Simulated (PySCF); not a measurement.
**GeH4 (germane) at B3LYP/def2-TZVP**

Aim: the vertical ionisation energy of GeH4 (germane) at B3LYP/def2-TZVP, from 2 runs. 

The results are computed with PySCF 2.14.0.

3 further runs of the same task are left out: 3 set aside as unsound or not needed. Runs told in other sessions of the task aren't counted.

**What is known from experiment.**

All the values below are taken from reference works and serve as general checks on a calculation rather than fine tests.

The Ge-H bond length of the tetrahedral molecule is given as 1.5251 Å, from infrared and Raman spectroscopy [2], and as 1.527 Å [1]. The two differ by about 0.002 Å, so either can serve as the reference for a computed geometry.

The fundamentals from vibrational spectroscopy are ν1 (a1) at 2106 cm⁻¹, ν2 (e) at 930.9 cm⁻¹, ν3 (t2) at 2113.6 cm⁻¹ and ν4 (t2) at 819.3 cm⁻¹ [3]. The antisymmetric stretch is also listed at 2114 cm⁻¹ [1]. In these older values the two stretches lie about 8 cm⁻¹ apart; later high-resolution work puts them closer still, within roughly 1 cm⁻¹, so their order is a poor test of a harmonic calculation. Against a static calculation, zero-point motion lengthens the bond by roughly 0.01 Å, and anharmonicity lowers the stretching fundamentals by roughly 80 cm⁻¹ from their harmonic values.

Soft X-ray absorption shows Ge 3p excitation lines at 124.7 and 129.7 eV [4]. These compare with energies of core-excited states, not with ground-state orbital energies.

The ⁷³Ge NMR shift is −283.7 ppm relative to Me4Ge [5], probably measured in the liquid or in solution rather than in the gas, so it is only a rough guide for the free molecule; a computed counterpart needs the shielding of both molecules at the same level of theory.

Two energies call for caution. The proton affinity, for formation of GeH5⁺, is 166.2 kcal/mol from work of 1980 [6]; it is tied to the scale of its time, and the later scale is higher. The first ionisation potential is listed as 11.33 eV [6], an old onset value well above the adiabatic threshold of about 10.5 eV from later photoionisation work, and it is not a sound reference for an adiabatic calculation.

Sources

[1] a printed reference work, on XH stretching frequencies of simple hydrides
[2] a printed reference work, on gas-phase molecular structures, bond lengths and angles
[3] a printed reference work, on vibrational frequencies of small polyatomic molecules
[4] a printed reference work, on synchrotron absorption and photoionization spectroscopy of molecules
[5] a printed reference work, on NMR chemical shifts of germanium, tin and lead
[6] a printed reference work, on gas-phase ion energetics and ionization potentials

This is context; the session makes no direct comparison.

**1. The molecule**

GeH4: 5 atoms, total charge 0, spin state singlet. As SMILES, `[GeH4]`. Geometry: relaxed at PBE0-D4/def2-TZVP.

Bond lengths: Ge1–H2 1.534 Å, Ge1–H3 1.534 Å, Ge1–H4 1.534 Å, Ge1–H5 1.534 Å. Angles: H2–Ge1–H3 109.5°, H2–Ge1–H4 109.5°, H2–Ge1–H5 109.5°, H3–Ge1–H4 109.5°, H3–Ge1–H5 109.5°, H4–Ge1–H5 109.5°.

**2. A single-point energy at B3LYP/def2-TZVP**

File start.xyz:

```xyz
5

Ge     0.000100     0.000100     0.000000
H      1.148100    -0.756300     0.680600
H     -1.238800    -0.030000     0.904200
H     -0.329200    -0.669100    -1.340600
H      0.419800     1.455400    -0.244100
```

File input.py:

```python
from pyscf import gto, dft

mol = gto.M(
    atom='start.xyz',
    spin=0,
    max_memory=1860,
    verbose=3,
    basis='def2-tzvp',
    charge=0,
)

mf = dft.RKS(mol, xc='b3lyp')
mf.grids.level = 5
mf.conv_tol = 1e-10
mf.kernel()
if not mf.converged:
    mf = mf.newton().run(mf.mo_coeff, mf.mo_occ)

etot = mf.e_tot
print('Final energy', etot)
```

On the command line:

```bash
$ OMP_NUM_THREADS=1 python input.py
```

Output:

```text
converged SCF energy = -2079.44174297702
Final energy -2079.441742977024
```

Run time: 7.8 s. Hardware: 1 thread of Arm Neoverse V1, shared host; peak memory 0.35 GiB.

**3. The doublet cation, same level**

File input.py:

```python
from pyscf import gto, dft

mol = gto.M(
    atom='''
Ge     0.000189     0.000189     0.000000
H      2.169595    -1.429200     1.286148
H     -2.340993    -0.056692     1.708690
H     -0.622098    -1.264416    -2.533367
H      0.793307     2.750307    -0.461282
''',
    max_memory=1860,
    charge=1,
    unit='bohr',
    spin=1,
    verbose=3,
    basis='def2-tzvp',
)

mf = dft.UKS(mol, xc='b3lyp')
mf.grids.level = 5
mf.conv_tol = 1e-10
mf.kernel()
if not mf.converged:
    mf = mf.newton().run(mf.mo_coeff, mf.mo_occ)

e_tot = mf.e_tot
print('E(%s) = %.9f' % ('B3LYP', e_tot))
```

On the command line:

```bash
$ OMP_NUM_THREADS=1 python input.py
```

Output:

```text
converged SCF energy = -2078.99306634094  <S^2> = 0.75930402  2S+1 = 2.0092825
E(B3LYP) = -2078.993066341
```

It took 26 s on 1 thread of Arm Neoverse V1, shared host; peak memory 0.36 GiB.

**4. What came out**

Level: B3LYP/def2-TZVP.

| quantity | value |
| --- | --- |
| singlet GeH4: total energy | -2079.44174 Eh |
| singlet GeH4: dipole moment | 0.00 D |
| singlet GeH4: HOMO energy | -9.45 eV |
| singlet GeH4: LUMO energy | 0.70 eV |
| singlet GeH4: HOMO–LUMO gap | 10.16 eV |
| doublet cation: total energy | -2078.99307 Eh |
| doublet cation: HOMO energy (highest over α and β) | -16.48 eV |
| doublet cation: LUMO energy (lowest over α and β) | -14.99 eV |
| doublet cation: ⟨S²⟩ | 0.759 |
| vertical ionisation energy (to the doublet cation) | 12.209 eV |

The vertical ionisation energy comes to 12.21 eV (1178 kJ/mol). The negative HOMO energy of the first species, 9.45 eV, lies 2.75 eV below that difference.
